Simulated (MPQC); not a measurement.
# OF2 (oxygen difluoride): levels of theory compared

Aim: a comparison of 6 runs (HF/STO-3G, HF/3-21G, HF/def2-SVP, B3LYP/6-31G*, PBE/6-31G*, PBE0/def2-SVP) of OF2 (oxygen difluoride). 

Program for the calculation: MPQC 2.3.1.

2 further runs of the same task are left out: 1 that didn't finish, 1 set aside as unsound or not needed.

**What is known from experiment.**

Oxygen difluoride, F₂O: measured properties of the free molecule

Oxygen difluoride is a bent molecule of C₂ᵥ symmetry, in which two equal single bonds join the fluorine atoms to a central oxygen that keeps two lone pairs. All values here are for the gas and come from reference works.

Microwave spectroscopy gives an equilibrium O–F distance of 1.4053 Å and an equilibrium F–O–F angle of 103.07° [6]. Another compilation lists 1.42 Å [5], an older value that is too long by about 0.015 Å. The angle hardly changes between compilations: 103.1° for the effective r₀ structure [4] and 103.2° [5].

Because the two fluorine atoms lie close to the axis of least inertia, the molecule is a near-prolate asymmetric top. Its rotational constants in the ground vibrational level are A₀ = 1.961 cm⁻¹, B₀ = 0.363 cm⁻¹ and C₀ = 0.306 cm⁻¹ [4].

Although the bonds are polar, the total dipole moment is small, listed as 0.297 D [7] and 0.30 D [8]. A further entry of 0.2 D [5] is old and coarse, and is too low.

The bonds are weak, and the molecule lies slightly above its elements in enthalpy. The formation enthalpy of the ideal gas at 0 K is 6.40 ± 0.38 kcal/mol [3]. The standard enthalpy of formation is given as 24.7 kJ/mol [1], or about 5.9 kcal/mol; an older compiled value at 298.15 K is 5.5 kcal/mol [2], which is somewhat low. The step from 6.40 to 5.9 kcal/mol is about what the heat contents of the molecule and its elements require between 0 K and room temperature. Zero-point energy matters here: it raises the 0 K formation enthalpy by roughly 0.7 kcal/mol over the static reaction energy, which is more than the quoted uncertainty.

Sources

[1] a printed reference work, on thermochemical data of elements and inorganic compounds
[2] a printed reference work, on heats and free energies of formation, inorganic compounds
[3] a printed reference work, on enthalpies of formation of small gas molecules
[4] a printed reference work, on rotational constants and geometry of small molecules
[5] a printed reference work, on dipole moments and bond data of small molecules
[6] a printed reference work, on gas-phase molecular structures of inorganic molecules
[7] a printed reference work, on dielectric and surface properties of inorganic substances
[8] a printed reference work, on bond lengths and dipole moments of small molecules

This is context; the session makes no direct comparison.

## 1. The structure to begin with

The species is OF2 (3 atoms), meant as a singlet with charge 0. SMILES: `FOF`. The coordinates come from a GFN2-xTB relaxation.

Bond lengths: F1–O2 1.366 Å, O2–F3 1.366 Å. Angles: F1–O2–F3 106.0°.

## 2. Energy and gradient at HF/STO-3G (run 1)

The input, job.in:

```
molecule<Molecule>: (
  symmetry = c1
  unit = angstrom
  { atoms geometry } = {
    F  [ 0.956190 -0.330530 0.490900 ]
    O  [ 0.000730 0.544900 0.060070 ]
    F  [ -0.956920 -0.214370 -0.550970 ]
  }
)
basis<GaussianBasisSet>: (
  name = "STO-3G"
  molecule = $:molecule
  basisdir = "."
  puream = yes
)
mpqc: (
  checkpoint = no
  savestate = no
  restart = no
  do_energy = yes
  do_gradient = yes
  optimize = no
  mole<CLHF>: (
    molecule = $:molecule
    basis = $:basis
    total_charge = 0
    memory = 1000000000
    print_evals = yes
    print_npa = yes
    maxiter = 120
    value_accuracy = 1e-08
    guess_wavefunction<CLHF>: (
      molecule = $:molecule
      total_charge = 0
      memory = 1000000000
      value_accuracy = 1e-3
      basis<GaussianBasisSet>: (
        name = "STO-3G"
        molecule = $:molecule
      )
    )
  )
)
```

The basis set STO-3G is read from a file made from the Basis Set Exchange's data (not shown).

Command:

```
$ mpqc job.in > job.out
```

The program printed:

```text
MPQC: Massively Parallel Quantum Chemistry
[...]
  LUMO is    14   A =   0.395159
  total scf energy = -269.7967074542
[...]
Value of the MolecularEnergy: -269.7967074542
  Gradient of the MolecularEnergy:
      1    0.0184486217
      2   -0.0034182675
      3    0.0097953788
      4    0.0006882284
      5    0.0051366153
      6    0.0009418507
      7   -0.0191368501
      8   -0.0017183478
      9   -0.0107372295
  Function Parameters:
    value_accuracy    = 2.060920e-09 (1.000000e-08) (computed)
[...]
      symmetry = c1
[...]
```

Wall time 0.12 s (1 thread of Arm Neoverse V2, shared host).

## 3. Energy and forces at HF/3-21G (run 2)

The input, input.in:

```
% F2O
molecule<Molecule>: (
   symmetry = c1
   unit = angstrom
   { atoms geometry } = {
      F  [ 0.956190 -0.330530 0.490900 ]
      O  [ 0.000730 0.544900 0.060070 ]
      F  [ -0.956920 -0.214370 -0.550970 ]
   }
)
basis<GaussianBasisSet>: (
   name = "3-21G"
   molecule = $:molecule
   basisdir = "."
   puream = yes
)
mpqc: (
   checkpoint = no
   savestate = no
   restart = no
   do_energy = yes
   do_gradient = yes
   optimize = no
   mole<CLHF>: (
      molecule = $:molecule
      basis = $:basis
      total_charge = 0
      memory = 1000000000
      print_evals = yes
      print_npa = yes
      maxiter = 120
      value_accuracy = 1e-08
      guess_wavefunction<CLHF>: (
         molecule = $:molecule
         total_charge = 0
         memory = 1000000000
         value_accuracy = 1e-3
         basis<GaussianBasisSet>: (
            name = "STO-3G"
            molecule = $:molecule
         )
      )
   )
)
```

The basis set 3-21G is read from a file made from the Basis Set Exchange's data (not shown).

Command:

```
$ mpqc -o input.out input.in
```

The program printed:

```text
MPQC: Massively Parallel Quantum Chemistry
[...]
  LUMO is    14   A =   0.174280
  total scf energy = -272.0036317123
[...]
Value of the MolecularEnergy: -272.0036317123
  Gradient of the MolecularEnergy:
      1   -0.0411598495
      2    0.0473000986
      3   -0.0175096545
      4    0.0004969853
      5   -0.0891054349
      6   -0.0094832556
      7    0.0406628643
      8    0.0418053363
      9    0.0269929101
  Function Parameters:
    value_accuracy    = 5.306465e-09 (1.000000e-08) (computed)
[...]
      symmetry = c1
[...]
```

It took 0.18 s on 1 thread of Arm Neoverse V2, shared host.

Runs 3 to 5 aren't shown in full; the table further down has their settings and results.

## 4. Energy and forces at PBE0/def2-SVP (run 6)

The input, job.in:

```
% emacs should use -*- KeyVal -*- mode
molecule<Molecule>: (
    symmetry = c1
    unit = bohr
    { atoms geometry } = {
        F  [ 1.80693722 -0.62461118 0.92766655 ]
        O  [ 0.00137950 1.02971177 0.11351585 ]
        F  [ -1.80831672 -0.40510059 -1.04118240 ]
    }
)
basis<GaussianBasisSet>: (
    name = "def2-SVP"
    molecule = $:molecule
    basisdir = "."
    puream = yes
)
mpqc: (
    checkpoint = no
    savestate = no
    restart = no
    do_energy = yes
    do_gradient = yes
    optimize = no
    mole<CLKS>: (
        molecule = $:molecule
        basis = $:basis
        total_charge = 0
        memory = 1000000000
        print_evals = yes
        print_npa = yes
        maxiter = 120
        value_accuracy = 1e-08
        functional<SumDenFunctional>: (
            a0 = 0.25
            coefs = [ 0.75 1 ]
            funcs: [ <PBEXFunctional>: () <PBECFunctional>: () ]
        )
        integrator<RadialAngularIntegrator>: ( grid = xfine )
        guess_wavefunction<CLHF>: (
            molecule = $:molecule
            total_charge = 0
            memory = 1000000000
            value_accuracy = 1e-3
            basis<GaussianBasisSet>: (
                name = "STO-2G"
                molecule = $:molecule
            )
        )
    )
)
```

The basis set def2-SVP is read from a file made from the Basis Set Exchange's data (not shown).

Command:

```
$ mpqc job.in > job.out
```

The program printed:

```text
MPQC: Massively Parallel Quantum Chemistry
[...]
  Integrated electron density error = 0.000649728563
  iter     1 energy = -273.8427803719 delta = 1.83618e-01
  Integrated electron density error = 0.000113196722
  iter     2 energy = -274.0697075083 delta = 3.77189e-02
[...]
  Integrated electron density error = 0.000000170043
  iter    11 energy = -274.1689875198 delta = 2.13380e-07
  Integrated electron density error = 0.000000170043
  iter    12 energy = -274.1689875198 delta = 2.60910e-08
  Integrated electron density error = 0.000000170042
  iter    13 energy = -274.1689875198 delta = 1.02766e-08
[...]
  LUMO is    14   A =  -0.052365
  total scf energy = -274.1689875198
[...]
  Integrated electron density error = 0.000000170010
  Total Gradient:
[...]
Value of the MolecularEnergy: -274.1689875198
  Gradient of the MolecularEnergy:
      1   -0.0042310544
      2    0.0095020479
      3   -0.0012917201
      4    0.0002543549
      5   -0.0182690668
      6   -0.0018604490
      7    0.0039766995
      8    0.0087670188
      9    0.0031521691
  Closed Shell Kohn-Sham (CLKS) Parameters:
    Function Parameters:
[...]
        symmetry = c1
[...]
```

Run time: 6.3 s. Hardware: 1 thread of Arm Neoverse V2, shared host.

## 5. All runs side by side

```
run                               level  starting guess  integration grid  energy (Eh)  HOMO energy (eV)  LUMO energy (eV)  HOMO–LUMO gap (eV)  wall time
  1                           HF/STO-3G          STO-3G                 –  -269.796707            -10.85             10.75               21.61     0.12 s
  2                            HF/3-21G          STO-3G                 –  -272.003632            -15.17              4.74               19.91     0.18 s
  3                         HF/def2-SVP           3-21G                 –  -273.221449            -15.61              4.50               20.11      0.5 s
  4  B3LYP/6-31G* (spherical functions)          STO-3G             xfine  -274.642342             -8.66             -1.55                7.12      6.6 s
  5    PBE/6-31G* (spherical functions)          STO-3G             xfine  -274.400057             -6.58             -2.66                3.93      6.9 s
  6                       PBE0/def2-SVP          STO-2G             xfine  -274.168988             -9.37             -1.42                7.95      6.3 s
```

## 6. What came out

| quantity | value |
| --- | --- |
| run 6: total energy | -274.16899 Eh |
| run 6: HOMO energy | -9.37 eV |
| run 6: LUMO energy | -1.42 eV |
| run 6: HOMO–LUMO gap | 7.95 eV |
| run 6: largest force on an atom | 0.944 eV/Å |

In words: The HOMO–LUMO gap runs from 3.93 eV (PBE/6-31G*) to 21.61 eV (HF/STO-3G). The two ends differ in method and basis. Totals of different functionals can't be ranked against each other. In run 1 the basis is minimal, so the values are rough. All runs together took 21 s, the longest 6.9 s.
